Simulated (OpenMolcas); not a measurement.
**A workflow on BrF (bromine fluoride)**

We compute a single-point energy (HF/ANO-S-MB), then a single-point energy (CASSCF(4,3)/ANO-S-VTZP), then the energy (CASPT2(4,3)/ANO-S-VTZP) of BrF (bromine fluoride). 

The calculation is run with OpenMolcas 26.06.

**Experimental background.**

All values here are compiled ones for gaseous BrF, better suited to checking a calculation broadly than to fine tests.

The bond length is given as 1.76 Å, mainly from molecular spectroscopy [4], and as 1.7556 Å [5]. The second is an older value, slightly below the usual equilibrium length of 1.76 Å, so its last two digits should carry little weight.

The bond dissociation energy is 59.4 kcal/mol at 298 K [9]. The same figure recurs elsewhere [10][11] and counts once; it is old, and some later compilations give more. A static calculation without spin-orbit coupling should come out roughly 4 kcal/mol higher, mostly because of the splitting in atomic bromine. Zero-point energy, about 1 kcal/mol, is nearly cancelled by the thermal correction to 298 K.

The formation enthalpy is −58.6 kJ/mol at 298.15 K [1], −12.1 ± 0.4 kcal/mol (about −51 kJ/mol) at 0 K [3], and −93.8 kJ/mol in another compilation [2]. The first two agree once the heat content of the elements, chiefly condensed bromine, is allowed for. Combined with the enthalpies of the gaseous atoms, −58.6 kJ/mol also reproduces the dissociation energy above, whereas −93.8 kJ/mol would require a bond stronger by some 35 kJ/mol and is doubtful.

The dipole moment is listed as 1.42 D [6] and 1.29 D [7]. The lower figure is an old microwave value, and later measurements support the higher.

The ⁷⁹Br quadrupole coupling is 1089.0 MHz in magnitude [8], an old value that tests the size of the computed field gradient but not its sign.

Sources

[1] a printed reference work, on standard electrode potentials and thermochemical data tables
[2] a printed reference work, on standard thermodynamic properties of inorganic substances
[3] a printed reference work, on enthalpies of formation of small gas molecules
[4] a printed reference work, on bond energies and bond lengths of simple molecules
[5] a printed reference work, on bond force constants and lengths of diatomic molecules
[6] a printed reference work, on molecular shape, bond polarity and dipole moments
[7] a printed reference work, on preparation and properties of halogen fluorides
[8] a printed reference work, on nuclear quadrupole coupling in diatomic halides
[9] a printed reference work, on bond dissociation energies of gaseous molecules
[10] a printed reference work, on lone pairs, electronegativity and diatomic bond energies
[11] a printed reference work, on thermodynamic properties of gaseous interhalogen compounds

The runs below aren't set against these values.

**1. The system as given**

BrF: 2 atoms, total charge 0, spin state singlet. SMILES: `FBr`. The shape is that of a PBE0-D4/def2-TZVP optimisation.

Bond lengths: F1–Br2 1.754 Å.

**2. The energy at HF/ANO-S-MB (run 1)**

File geom.xyz:

```xyz
2

F      0.000000     0.000000     0.023210
Br     0.000000     0.000000     1.776730
```

File step1.input:

```
* BrF Hartree-Fock

&GATEWAY
 COORD=geom.xyz
 BASIS=ANO-S-MB
 GROUP=NoSym

&SEWARD

&SCF
 PRORBITALS=1 1
```

Launch:

```bash
$ export MOLCAS_MEM=1860
$ pymolcas step1.input > step1.log
```

The log of the run:

```text
--- Start Module: gateway ---
[...]
--- Stop Module: gateway /rc=_RC_ALL_IS_WELL_ ---
--- Start Module: seward ---
[...]
      Basis functions           23
--- Stop Module: seward /rc=_RC_ALL_IS_WELL_ ---
--- Start Module: scf ---
[...]
       Convergence after   7 Iterations
[...]
::    Total SCF energy                              -2671.7609334465
[...]
      Total spin, S                                     0.0000000000
[...]
      Total electronic charge=   44.000000
      Total            charge=   -0.000000
[...]
      Dipole Moment (debye):
      Origin of the operator (angstrom)=    0.0000    0.0000    1.4365
                   X= -3.0993E-17               Y= -3.9444E-18               Z=  1.4694E+00           Total=  1.4694E+00
      Quadrupole Moment (debye*angstrom):
[...]
--- Stop Module: scf /rc=_RC_ALL_IS_WELL_ ---
[...]
```

It took 1.5 s on 1 thread of Intel Xeon 6975P-C (Granite Rapids), shared host; peak memory 0.37 GiB.

**3. The energy at CASSCF(4,3)/ANO-S-VTZP (run 2)**

geom.xyz is that of step 2.

File step2.input:

```
&gateway
  coord = geom.xyz
  basis = ANO-S-MB
  group = NoSym

&seward

&rasscf
  fileorb = $CurrDir/step1.ScfOrb
  spin = 1
  nactel = 4 0 0
  inactive = 20
  ras2 = 3
  orblisting = Nothing
>>> COPY $Project.RunFile RUNFIL1
>>> COPY $Project.RasOrb INPORB

&gateway
  coord = geom.xyz
  basis = ANO-S-VTZP
  group = NoSym

&seward
>>> COPY $Project.RunFile RUNFIL2

&expbas

&rasscf
  fileorb = $Project.ExpOrb
  spin = 1
  nactel = 4 0 0
  inactive = 20
  ras2 = 3
  orblisting = Nothing
  orbappear = Compact
```

Launch:

```bash
$ export MOLCAS_MEM=1860
$ pymolcas step2.input > step2.log
```

The log of the run:

```text
--- Start Module: gateway ---
[...]
--- Stop Module: gateway /rc=_RC_ALL_IS_WELL_ ---
[...]
      Basis functions           23
[...]
      Number of active orbitals                  3
[...]
      Spin quantum number                      0.0
[...]
      Active orbitals                            3
[...]
      Number of CSFs                             6
[...]
      Number of root(s) required                 1
[...]
      Convergence after  8 iterations
[...]
      printout of CI-coefficients larger than  0.05 for root  1
      energy=   -2671.763338
      conf/sym  111     Coeff  Weight
             1  220   0.99696 0.99393
             3  202  -0.05507 0.00303
             6  022  -0.05507 0.00303
      Natural orbitals and occupation numbers for root  1
      sym 1:   1.993934   1.993934   0.012132
      ************************************************************************************************************************
      *                                                    Final results                                                     *
[...]
::    RASSCF root number  1 Total energy:  -2671.76333778
[...]
      Basis functions           59
[...]
--- Start Module: expbas ---
[...]
--- Stop Module: expbas /rc=_RC_ALL_IS_WELL_ ---
--- Start Module: rasscf ---
[...]
      Convergence after 18 iterations
[...]
      Natural orbitals and occupation numbers for root  1
      sym 1:   1.992347   1.992347   0.015305
      ************************************************************************************************************************
      *                                                    Final results                                                     *
[...]
::    RASSCF root number  1 Total energy:  -2671.84897790
[...]
      Total electronic charge=   44.000000
      Total            charge=   -0.000000
[...]
      Dipole Moment (debye):
      Origin of the operator (angstrom)=    0.0000    0.0000    1.4365
                   X=  3.3960E-15               Y= -1.7913E-15               Z=  1.7591E+00           Total=  1.7591E+00
      Quadrupole Moment (debye*angstrom):
[...]
--- Stop Module: rasscf /rc=_RC_ALL_IS_WELL_ ---
[...]
```

It took 5.1 s on 1 thread of Intel Xeon 6975P-C (Granite Rapids), shared host; peak memory 0.39 GiB.

**4. The energy at CASPT2(4,3)/ANO-S-VTZP (ipea shift 0.25 Eh, pt2 variant SS) (run 3)**

geom.xyz is that of step 3.

File step3.input:

```
* BrF CASPT2

&GATEWAY
 Coord
 geom.xyz
 Basis
 ANO-S-VTZP
 Group
 NoSym

&SEWARD

&RASSCF
 FileOrb
 $CurrDir/step2.RasOrb
 Spin
 1
 Nactel
 4 0 0
 Inactive
 20
 Ras2
 3
 OrbListing
 Nothing
 OrbAppear
 Compact

&CASPT2
 Imaginary
 0.2
```

Launch:

```bash
$ export MOLCAS_MEM=1860
$ pymolcas step3.input > step3.log
```

The log of the run:

```text
--- Start Module: gateway ---
[...]
--- Stop Module: gateway /rc=_RC_ALL_IS_WELL_ ---
[...]
      Basis functions           59
[...]
--- Start Module: rasscf ---
[...]
      Number of active orbitals                  3
[...]
      Spin quantum number                      0.0
[...]
      Active orbitals                            3
[...]
      Number of CSFs                             6
[...]
      Number of root(s) required                 1
[...]
      Convergence after  4 iterations
[...]
      printout of CI-coefficients larger than  0.05 for root  1
      energy=   -2671.848978
      conf/sym  111     Coeff  Weight
             1  220   0.99617 0.99235
             3  202  -0.06186 0.00383
             6  022  -0.06186 0.00383
      Natural orbitals and occupation numbers for root  1
      sym 1:   1.992347   1.992347   0.015305
      ************************************************************************************************************************
      *                                                    Final results                                                     *
[...]
::    RASSCF root number  1 Total energy:  -2671.84897790
[...]
      Total electronic charge=   44.000000
      Total            charge=   -0.000000
[...]
      Dipole Moment (debye):
      Origin of the operator (angstrom)=    0.0000    0.0000    1.4365
                   X=  1.2647E-15               Y=  2.2149E-14               Z=  1.7591E+00           Total=  1.7591E+00
      Quadrupole Moment (debye*angstrom):
[...]
--- Stop Module: rasscf /rc=_RC_ALL_IS_WELL_ ---
--- Start Module: caspt2 ---
[...]
      E2 (Variational):          -0.3610168383
      Total energy:           -2672.2099947401
[...]
      Reference weight:           0.90958
[...]
::    CASPT2 Root  1     Total energy:  -2672.20999474
[...]
--- Stop Module: caspt2 /rc=_RC_ALL_IS_WELL_ ---
[...]
```

It took 2.3 s on 1 thread of Intel Xeon 6975P-C (Granite Rapids), shared host; peak memory 0.39 GiB.

**5. Results**

| quantity | value |
| --- | --- |
| run 1, HF/ANO-S-MB: total energy | -2671.76093 Eh |
| run 1, HF/ANO-S-MB: dipole moment | 1.47 D |
| run 1, HF/ANO-S-MB: HOMO energy | -12.89 eV |
| run 1, HF/ANO-S-MB: LUMO energy | 1.51 eV |
| run 1, HF/ANO-S-MB: HOMO–LUMO gap | 14.41 eV |
| run 2, CASSCF(4,3)/ANO-S-VTZP: total energy | -2671.84898 Eh |
| run 2, CASSCF(4,3)/ANO-S-VTZP: dipole moment (CASSCF density) | 1.76 D |
| run 3, CASPT2(4,3)/ANO-S-VTZP: total energy | -2672.20999 Eh |
| run 3, CASPT2(4,3)/ANO-S-VTZP: dipole moment (CASSCF density) | 1.76 D |
